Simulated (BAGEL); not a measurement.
# PBE0/def2-SVPD (density fitting with qzvpp-jkfit) run of AlCl3 (aluminium trichloride (monomer))

What is the energy change on altering one bond length of AlCl3 (aluminium trichloride (monomer)) at PBE0/def2-SVPD (density fitting with qzvpp-jkfit)? 

The results are computed with BAGEL 1.2.2.

**What is known from experiment.**

The AlCl₃ monomer is a planar molecule of D₃h symmetry, in which three equivalent polar Al–Cl bonds surround an aluminium atom that is short of an electron pair and therefore readily forms the chlorine-bridged dimer Al₂Cl₆.

For the length of these bonds, one reference work gives 2.063 Å from gas electron diffraction [5] and another gives 206.8 pm (2.068 Å) [4], a difference of 0.005 Å. The electron-diffraction distance is averaged over thermal vibration and so exceeds the equilibrium distance of a static calculation, by roughly 0.01 Å.

The valence orbitals appear in the gas-phase photoelectron spectrum, for which a reference work lists six bands. The first four, at 12.01, 12.47, 12.73 and 13.33 eV, are assigned to chlorine π orbitals, and the last two, at 14.04 and 15.97 eV, to σ-bonding orbitals [3]. This count matches the symmetry: in D₃h the six chlorine π orbitals form four levels, two of them doubly degenerate, and the three σ-bonding orbitals form two levels, one of them doubly degenerate. The π bands span 1.32 eV, and the two σ bands lie 1.93 eV apart.

The enthalpy of formation of the gaseous monomer from the elements is given in compilations as −584.50 kJ/mol [1] and −583.2 kJ/mol [2], which differ by 1.3 kJ/mol. Both refer to one mole of AlCl₃ units as separate molecules, so the energy released on dimerisation is not included.

Sources

[1] a printed reference work, on thermochemical data of aluminium and boron compounds
[2] a printed reference work, on standard thermodynamic data of inorganic compounds
[3] a printed reference work, on photoelectron spectra of gaseous metal halides and oxides
[4] a printed reference work, on bond lengths and angles of period 3 molecules
[5] a printed reference work, on gas-phase structures of small inorganic molecules

This is context; the session makes no direct comparison.

## Step 1: The structure to begin with

The species is AlCl3 (4 atoms), meant as a singlet with charge 0. As SMILES, `[Cl][Al]([Cl])[Cl]`. Geometry: a GFN2-xTB relaxation, a rough one for these elements and not checked as a minimum.

Bond lengths: Al1–Cl2 2.030 Å, Al1–Cl3 2.030 Å, Al1–Cl4 2.030 Å. Angles: Cl2–Al1–Cl3 120.0°, Cl2–Al1–Cl4 120.0°, Cl3–Al1–Cl4 120.0°.

## Step 2: A single-point energy at PBE0/def2-SVPD (density fitting with qzvpp-jkfit)

File input.json:

```json
{ "bagel" : [

{
  "title" : "molecule",
  "basis" : "def2-svpd.json",
  "df_basis" : "qzvpp-jkfit",
  "angstrom" : true,
  "geometry" : [
    { "atom" : "Al", "xyz" : [   -0.000090,   -0.000130,    0.000260 ] },
    { "atom" : "Cl", "xyz" : [    2.029580,   -0.026890,    0.012730 ] },
    { "atom" : "Cl", "xyz" : [   -0.991250,    1.771260,   -0.016960 ] },
    { "atom" : "Cl", "xyz" : [   -1.038240,   -1.744250,    0.003970 ] }
  ]
},
{ "title" : "ks", "xc_func" : "pbe0" },
{ "title" : "print", "file" : "orbitals.molden", "orbitals" : true }

]}
```

The basis set def2-SVPD is read from a file made from the Basis Set Exchange's data (not shown).

Command:

```console
BAGEL_NUM_THREADS=1 BAGEL input.json > input.out
```

What it wrote:

```text
* using 1 threads per process

  ===============================================================
  ===============================================================

  *** Geometry ***

  { "atom" : "Al", "xyz" : [     -0.000170,     -0.000246,      0.000491 ] },
  { "atom" : "Cl", "xyz" : [      3.835350,     -0.050815,      0.024056 ] },
  { "atom" : "Cl", "xyz" : [     -1.873191,      3.347196,     -0.032050 ] },
  { "atom" : "Cl", "xyz" : [     -1.961989,     -3.296155,      0.007502 ] },

  Number of auxiliary basis functions:      512

  Since a DF basis is specified, we compute 2- and 3-index integrals:
    o Being stored without compression. Storage requirement is 0.045 GB

  Number of basis functions:      105
  Number of electrons      :       64

    * METHOD: MOLECULE                             0.25

  *** Kohn-Sham DFT ***

    * Removing 6880 points whose weight is below 1.00e-10
    * Grid points: 52744

  === Nuclear Repulsion ===
   303.3405660542

       - DIIS with orbital gradients will be used.

  === KS iteration (pbe0 / def2-svpd.json) ===
      0      -1602.83754407          0.07742055           0.31
      1      -1604.63530335          0.09849877           0.31
      2      -1616.95157401          0.05388074           0.31
      3      -1622.04204226          0.01263910           0.32
      4      -1622.12087971          0.00986287           0.31
      5      -1622.18361437          0.00060662           0.31
      6      -1622.18391985          0.00006083           0.31
      7      -1622.18392504          0.00000551           0.31
      8      -1622.18392508          0.00000170           0.31
      9      -1622.18392508          0.00000024           0.31
     10      -1622.18392508          0.00000005           0.31
     11      -1622.18392508          0.00000003           0.31
     12      -1622.18392508          0.00000000           0.31
    * SCF iteration converged.

    * Permanent dipole moment:
           (    0.000328,     0.000531,    -0.000558) a.u.

    * METHOD: KS                                   4.30

    * METHOD: PRINT                                0.03

  ===============================================================
```

It took 4.8 s on 1 thread of Arm Neoverse V1, shared host; peak memory 0.32 GiB.

## Step 3: The distorted shape, same level

File input.json:

```json
{ "bagel" : [

{
  "title" : "molecule",
  "basis" : "def2-svpd.json",
  "df_basis" : "qzvpp-jkfit",
  "angstrom" : "true",
  "geometry" : [
    { "atom" : "Al", "xyz" : [   -0.609041,    0.007899,   -0.003481 ] },
    { "atom" : "Cl", "xyz" : [    2.029580,   -0.026890,    0.012730 ] },
    { "atom" : "Cl", "xyz" : [   -1.600201,    1.779289,   -0.020701 ] },
    { "atom" : "Cl", "xyz" : [   -1.647191,   -1.736221,    0.000229 ] }
  ]
},
{ "title" : "ks", "xc_func" : "pbe0" },
{ "title" : "print", "file" : "orbitals.molden", "orbitals" : "true" }

]}
```

The basis set def2-SVPD is read from a file made from the Basis Set Exchange's data (not shown).

Command:

```console
BAGEL_NUM_THREADS=1 BAGEL input.json > input.out
```

What it wrote:

```text
* using 1 threads per process

  ===============================================================
  ===============================================================

  *** Geometry ***

  { "atom" : "Al", "xyz" : [     -1.150921,      0.014927,     -0.006578 ] },
  { "atom" : "Cl", "xyz" : [      3.835350,     -0.050815,      0.024056 ] },
  { "atom" : "Cl", "xyz" : [     -3.023942,      3.362369,     -0.039119 ] },
  { "atom" : "Cl", "xyz" : [     -3.112740,     -3.280982,      0.000433 ] },

  Number of auxiliary basis functions:      512

  Since a DF basis is specified, we compute 2- and 3-index integrals:
    o Being stored without compression. Storage requirement is 0.045 GB

  Number of basis functions:      105
  Number of electrons      :       64

    * METHOD: MOLECULE                             0.26

  *** Kohn-Sham DFT ***

    * Removing 6372 points whose weight is below 1.00e-10
    * Grid points: 53252

  === Nuclear Repulsion ===
   278.4819340863

       - DIIS with orbital gradients will be used.

  === KS iteration (pbe0 / def2-svpd.json) ===
      0      -1602.53751876          0.08012706           0.33
      1      -1589.93789305          0.13453307           0.32
      2      -1590.70237989          0.08309904           0.32
      3      -1551.61566802          0.19591519           0.32
      4      -1574.31758174          0.17403368           0.32
      5      -1577.92484381          0.16443862           0.31
      6      -1586.13521571          0.16530273           0.32
      7      -1565.17583119          0.15029686           0.32
      8      -1465.42119794          0.12137570           0.32
      9      -1538.26032848          0.13889158           0.32
     10      -1581.18095102          0.19058470           0.32
     11      -1579.73488468          0.19702162           0.32
     12      -1601.17906489          0.14727802           0.32
     13      -1599.11182432          0.16500081           0.32
     14      -1460.76588243          0.12296260           0.32
     15      -1529.76500673          0.09903206           0.32
     16      -1590.48368270          0.14566883           0.32
     17      -1615.67456577          0.05694406           0.32
     18      -1621.68133078          0.02083107           0.32
     19      -1621.87209386          0.01811073           0.32
     20      -1622.13601425          0.00142643           0.32
     21      -1622.13747023          0.00068155           0.32
     22      -1622.13784564          0.00015500           0.32
     23      -1622.13787214          0.00002911           0.32
     24      -1622.13787296          0.00000546           0.32
     25      -1622.13787298          0.00000224           0.32
     26      -1622.13787299          0.00000067           0.32
     27      -1622.13787299          0.00000024           0.32
     28      -1622.13787299          0.00000012           0.32
     29      -1622.13787299          0.00000004           0.33
     30      -1622.13787299          0.00000002           0.32
     31      -1622.13787299          0.00000000           0.32
    * SCF iteration converged.

    * Permanent dipole moment:
           (    1.103310,    -0.014093,     0.006304) a.u.

    * METHOD: KS                                  10.46

    * METHOD: PRINT                                0.03

  ===============================================================
```

Run time: 11 s. Hardware: 1 thread of Arm Neoverse V1, shared host; peak memory 0.32 GiB.

## Step 4: Summary of results

Level: PBE0/def2-SVPD (density fitting with qzvpp-jkfit).

| quantity | value |
| --- | --- |
| first shape: total energy | -1622.18393 Eh |
| first shape: dipole moment | 0.00 D |
| first shape: HOMO energy | -9.48 eV |
| first shape: LUMO energy | -1.31 eV |
| first shape: HOMO–LUMO gap | 8.17 eV |
| distorted shape: total energy | -1622.13787 Eh |
| distorted shape: dipole moment | 2.80 D |
| distorted shape: HOMO energy | -8.59 eV |
| distorted shape: LUMO energy | -2.96 eV |
| distorted shape: HOMO–LUMO gap | 5.63 eV |
| energy change with the Al1–Cl2 bond stretched from 2.030 to 2.639 Å | 1.253 eV |

What this shows: With the Al1–Cl2 bond stretched from 2.030 to 2.639 Å the energy rises by 1.25 eV (121 kJ/mol). The first shape isn't relaxed at this level, so the change isn't measured from a minimum.
